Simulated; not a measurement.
# Lu: how the settings move a single-point run

Question: which choices in the input matter for Lu?

Program: an electronic-structure code. Level of theory: reference: DFT, PBE, PAW with the program's default frozen-core files, fully relativistic files with spin-orbit coupling. These are calculated values, not measurements.

**1. The starting structure**

It takes space group P6_3/mmc (No. 194, hexagonal). Conventional cell: a = 3.518 Å, b = 3.518 Å, c = 5.446 Å, α = 90.00°, β = 90.00°, γ = 120.00°. Lu (site symmetry -6m2) has 12 Lu at 3.40 to 3.52 Å as nearest neighbours.

Coordinates:

```xyz
2
Lattice="3.5181 0.0000 0.0000 -1.7590 3.0467 0.0000 0.0000 0.0000 5.4461" Properties=species:S:1:pos:R:3 pbc="T T T"
Lu    0.0000    2.0311    1.3615
Lu    1.7590    1.0156    4.0846
```

**2. Baseline**

The input, input.yaml:

```yaml
crystal:
  lattice:
    - [3.5180521701, 0.0, 0.0]
    - [-1.7590260851, 3.0467225512, 0.0]
    - [0.0, 0.0, 5.44608434]
  atoms:
    - { symbol: Lu, position: [0.3333333333, 0.6666666667, 0.25] }
    - { symbol: Lu, position: [0.6666666667, 0.3333333333, 0.75] }
kpoints:
  mp_grid: { grid: [12, 12, 7] }
  band_path:
    path:
      - [0.0, 0.0, 0.0]
      - [0.5, 0.0, 0.0]
      - [0.3333333333, 0.3333333333, 0.0]
      - [0.0, 0.0, 0.0]
      - [0.0, 0.0, 0.5]
      - [0.5, 0.0, 0.5]
      - [0.3333333333, 0.3333333333, 0.5]
      - [0.0, 0.0, 0.5]
      - [0.5, 0.0, 0.5]
    npoints: 5
scf:
  occupations: { method: fermi_dirac, width: 0.03 }
hamiltonian:
  xc: pbe
  pseudopotentials: { kind: paw_fr }
output:
  forces: true
  stress: true
  eigenvalues: true
  efg: { contact_densities: true }
magnetization:
  noncollinear: true
  spin_orbit: true
```

The run is started by

```
dft run input.yaml --threads 1 --pin off --max-ram 2048MiB --backend cpu --events-out ev --progress --plain --runs-dir out
```

**3. Variant: ecutwfc 14.7 Ry**

Changes to input.yaml since step 2:

```diff
@@ -35 +35,3 @@
   spin_orbit: true
+basis:
+  ecutwfc: "14.7 Ry"
```

Q: Predict the outcome of this session. Wanted: for each run, ending; energy change; pressure; gap; force.

As calculated:

```
               run     ending  energy change  pressure (GPa)  gap (eV)  force (eV/Å)  cycles  time
         reference  converged              0            -0.5      0.00          0.00       9  98 s
1: ecutwfc 14.7 Ry  converged  +8.04 eV/atom             3.4      0.00          0.00       9  39 s
```

Residual by cycle in the longest SCF loop of each run; runs are numbered as in the table. The quantity is the density residual dr2, in eV.

```
cycle  reference   run 1
    1      0.289    1.74
    2       0.17    0.11
    3     0.0658   0.202
    4     0.0028  0.0447
    5    0.00187  3.7e-4
    6     1.3e-4  9.1e-5
    7     2.4e-6  3.1e-6
    8     1.0e-7  1.2e-7
    9     2.2e-9  1.2e-8
```

**Reading.** Changing the cutoff moves the energy by +8.04 eV/atom, and the pressure goes from -0.5 to 3.4 GPa. The log warns that the cutoff is under what these potentials recommend, so the shift is basis error. Cost: 39 s against 98 s. Run 1 ran under the cutoff that the potentials recommend, as the log warns, so basis error is mixed into its values.

**Sources of the measured values.**

The values below are compiled ones from reference works and refer to bulk metal. The hcp phase is the stable form of lutetium at ambient pressure.

At 297 K the lattice constants are a = 3.5052 Å and c = 5.5494 Å [1], so the axial ratio lies below the ideal value for close-packed spheres. Thermal expansion, much stronger along c than along a, and zero-point motion make this cell larger than a static one, by roughly 0.3 % in mean length.

The density is given as 9.842 g/cm³ [3], as 9.84 g/cm³ [4], and as 9.842 g/cm³ at 20 °C [5]. These figures differ only in rounding, and they match the density implied by the cell. Because reference works often copy one another, the agreement is not independent confirmation.

The standard entropy at 298 K is 51.0 J/(mol K) [6]. The 4f shell of lutetium is full, so this entropy contains no contribution from disordered 4f moments. The standard enthalpy of sublimation to gaseous atoms is 427.6 kJ/mol [7].

The bulk modulus at room temperature is 47.6 GPa [2].

Lutetium readily dissolves hydrogen, which expands the lattice, so measured values depend on the purity of the metal. The compiled values suit a general comparison with calculation better than a fine test.

Sources

[1] a printed reference work, on crystal structure data of rare earth metals
[2] a printed reference work, on magnetic and structural properties of rare earth metals
[3] a printed reference work, on physical and magnetic constants of rare-earth metals
[4] a printed reference work, on magnetic properties of rare earth metals
[5] a printed reference work, on unit conversions and physical properties of metals
[6] a printed reference work, on thermodynamic properties of rare-earth metals
[7] a printed reference work, on standard thermodynamic properties of inorganic substances

Hardware for the timed runs behind this: one thread of Arm Neoverse V1. The hosts were shared with other jobs. The program was a development build.
